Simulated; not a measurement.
**HS (SMILES [SH]) at 3 levels**

Aim: a comparison of 3 runs (UBLYP/def2-TZVPPD, UMP2/def2-TZVPPD, UCCSD(T)/def2-TZVPPD) of HS. 

The results are computed with an electronic-structure code.

10 further runs of the same task are left out: 10 set aside as unsound or not needed.

**What is known from experiment.**

HS is a diatomic radical with a single S–H σ bond and an unpaired electron in a π orbital that is essentially a sulfur 3p lone-pair orbital. All values here are taken from reference works.

The ground-state bond length is 1.341 Å [9], in line with the usual equilibrium distance. The harmonic frequency of the same state is 2697.0 cm⁻¹ [9]; this is an older value, and later measurements run from about the same figure to some 15 cm⁻¹ above it. The bond dissociation energy D₀ is given as 3.53 eV [8], which is low against the usual value of about 3.6 eV. As a D₀, it is smaller than the well depth of a calculated potential curve by the zero-point energy, about 0.17 eV.

The bond is only weakly polar, with a dipole moment of 0.758 D [7].

Removing an electron from the π shell takes 10.4219 ± 0.0004 eV [4]. Adding one fills that shell and gives closed-shell HS⁻; the electron affinity is listed as 2.319 ± 0.01 eV [5] and as 2.314 eV [6], a difference that lies within the uncertainty of the first.

For the gas-phase enthalpy of formation, the values are 143.0 ± 0.8 kJ/mol at 298 K [3], 138.5 ± 8 kJ/mol at 298 K [2] and 145 ± 20 kJ/mol [1]. They span 6.5 kJ/mol and agree within their uncertainties, the first being much the most tightly bounded.

Sources

[1] a printed reference work, on thermochemical and electrochemical data tables
[2] a printed reference work, on heats of formation of free radicals
[3] a printed reference work, on enthalpies of formation of free radicals
[4] a printed reference work, on ionisation energies of gas-phase atoms and small molecules
[5] a printed reference work, on electron affinities from negative-ion charge transfer reactions
[6] a printed reference work, on electron affinities and ionization of atoms and molecules
[7] a printed reference work, on electric dipole moments of small molecules
[8] a printed reference work, on spectroscopic constants of diatomic molecules
[9] a printed reference work, on ab initio calculations of small molecule properties

The runs below aren't set against these values.

## (1) The system as given

The species is HS (2 atoms), meant as a doublet with charge 0. As SMILES, `[SH]`. The S1–H2 distance was set to 2.395 Å, away from the relaxed value.

## (2) A single-point energy at UBLYP/def2-TZVPPD (run 1)

File in.yaml:

```yaml
crystal:
  periodic: [false, false, false]
  atoms:
    - symbol: S
      position_ang: [1.476790, -0.482730, 0.759416]
    - symbol: H
      position_ang: [-0.568010, 0.185670, -0.292090]
basis:
  gaussian: {orbitals: def2-TZVPPD.json}
magnetization: {spin_polarized: true, initial_magnetization: 1}
accuracy: high
output: {orbitals: {seedname: orbitals}}
hamiltonian: {xc: {name: BLYP}}
```

The basis set def2-TZVPPD is read from a file made from the Basis Set Exchange's data (not shown).

Launch:

```bash
$ dft run in.yaml --threads 1 --pin off --max-ram 2610MiB --events-out events.jsonl --progress --plain --runs-dir runs
```

The log of the run:

```text
Warning: RAYON_NUM_THREADS=1 ignored (pool sized by the plan → 1); use --threads N
Functional definition: BLYP
  name "BLYP"
  parameter beta = 0.0042
  parameter a = 0.04918
  parameter b = 0.132
  parameter c = 0.2533
  parameter d = 0.349
  exchange = b88_x(beta = beta)
  correlation = lyp_c(a = a, b = b, c = c, d = d)
809 factors; integrals over basis functions are off by at most 3.4e-9 eV
mean field evaluation 1: about -10847.0873 eV, gradient 8.0e0 eV
mean field evaluation 2: about -10841.8680 eV, gradient 2.3e1 eV
mean field evaluation 4: about -10847.5749 eV, gradient 9.4e-1 eV
mean field evaluation 8: about -10847.6557 eV, gradient 3.0e-1 eV
mean field evaluation 16: about -10847.6647 eV, gradient 1.2e-3 eV
mean field evaluation 32: about -10841.0388 eV, gradient 1.6e1 eV
mean field evaluation 64: about -10836.6298 eV, gradient 1.8e1 eV
mean field -10847.66474050 eV, -398.6443264022 hartree, gradient 1.8e-8 eV, S^2 1.069359; 10 other end points of the search recorded, 0 dependent functions left out
reference -10847.66478168 eV, -398.6443279153 hartree; 9, 8 occupied and 59, 60 virtual orbitals, 809 factors
Total energy: -10847.66478168 eV, -398.6443279153 hartree
```

It took 4.2 s on 1 thread of Intel Xeon Platinum 8375C at 2.90GHz (Ice Lake), shared host; peak memory 0.15 GiB.

## (3) The energy at UMP2/def2-TZVPPD (run 2)

File job.yaml:

```yaml
crystal:
  periodic: [false, false, false]
  atoms:
    - {symbol: S, position_ang: [1.476790, -0.482730, 0.759416]}
    - {symbol: H, position_ang: [-0.568010, 0.185670, -0.292090]}
basis:
  gaussian: {orbitals: def2-TZVPPD.json}
correlation: {method: mp2, frozen_orbitals: {H: 0, S: 5}}
magnetization: {spin_polarized: true, initial_magnetization: 1}
accuracy: high
```

The basis set def2-TZVPPD is read from a file made from the Basis Set Exchange's data (not shown).

Launch:

```bash
$ dft run job.yaml --threads 1 --pin off --max-ram 2610MiB --events-out events.jsonl --progress --plain --runs-dir runs
```

The log of the run (excerpt; [...] marks lines left out):

```text
Warning: RAYON_NUM_THREADS=1 ignored (pool sized by the plan → 1); use --threads N
Functional definition: HF
  name "HF"
[...]
809 factors; integrals over basis functions are off by at most 3.4e-9 eV
[...]
mean field -10830.32378437 eV, -398.0070580186 hartree, gradient 1.0e-8 eV, S^2 1.618779; 16 other end points of the search recorded, 0 dependent functions left out
5 core orbitals not correlated: weight in the atoms' cores, before any rotation towards them, 1.000 or more for the frozen orbitals, at most 0.000 for the correlated occupied ones
reference -10830.32378437 eV, -398.0070580186 hartree; 4, 3 occupied and 59, 60 virtual orbitals, 809 factors
second order -3.33692259 eV of doubles, -0.00000000 eV of singles
Total energy: -10833.66070697 eV, -398.1296876620 hartree
```

Run time: 3 s. Hardware: 1 thread of Intel Xeon Platinum 8375C at 2.90GHz (Ice Lake), shared host; peak memory 0.12 GiB.

## (4) The energy at UCCSD(T)/def2-TZVPPD (run 3)

File in.yaml:

```yaml
crystal:
  periodic: [false, false, false]
  atoms:
    - {symbol: S, position_ang: [1.476790, -0.482730, 0.759416]}
    - {symbol: H, position_ang: [-0.568010, 0.185670, -0.292090]}
basis:
  gaussian: {orbitals: def2-TZVPPD.json}
magnetization: {spin_polarized: true, initial_magnetization: 1}
correlation: {method: ccsd_t, frozen_orbitals: {H: 0, S: 5}}
accuracy: high
scf: {omitted_lower_state_checks: [cluster_reference, increment]}
```

The basis set def2-TZVPPD is read from a file made from the Basis Set Exchange's data (not shown).

Launch:

```bash
$ dft run in.yaml --threads 1 --pin off --max-ram 2610MiB --events-out events.jsonl --progress --plain --runs-dir runs
```

The log of the run:

```text
Warning: RAYON_NUM_THREADS=1 ignored (pool sized by the plan → 1); use --threads N
[... 17 lines left out ...]
5 core orbitals not correlated: weight in the atoms' cores, before any rotation towards them, 1.000 or more for the frozen orbitals, at most 0.000 for the correlated occupied ones
[... 39 lines left out ...]
Total energy: -10834.68155865 eV, -398.1672032693 hartree
Checks for a lower state left out: cluster_reference, increment
```

Wall time 6 s (1 thread of Intel Xeon Platinum 8375C at 2.90GHz (Ice Lake), shared host); peak memory 0.34 GiB.

## (5) All runs side by side

```
run                 level  frozen core orbitals  energy (Eh)   ⟨S²⟩  wall time
  1     UBLYP/def2-TZVPPD                     –  -398.644328  1.069      4.2 s
  2      UMP2/def2-TZVPPD                     5  -398.129688  1.619        3 s
  3  UCCSD(T)/def2-TZVPPD                     5  -398.167203  1.619        6 s
```

## (6) Outcome

| quantity | value |
| --- | --- |
| run 3: total energy | -398.16720 Eh |
| run 3: correlation energy (5 core orbitals frozen) | -160.1 mEh |
| run 3: (T) correction | -7.69 mEh |
| run 3: ⟨S²⟩ of the reference determinant | 1.619 |
| run 3: T1 diagnostic | 0.050 |

**Reading.** Spin contamination of the reference: run 2 ⟨S²⟩ = 1.62, run 3 ⟨S²⟩ = 1.62, run 1 ⟨S²⟩ = 1.07. Where it is this large, the reference is a mixture of spin states, and values that rest on it are in doubt. All runs together took 13 s, the longest 6 s.
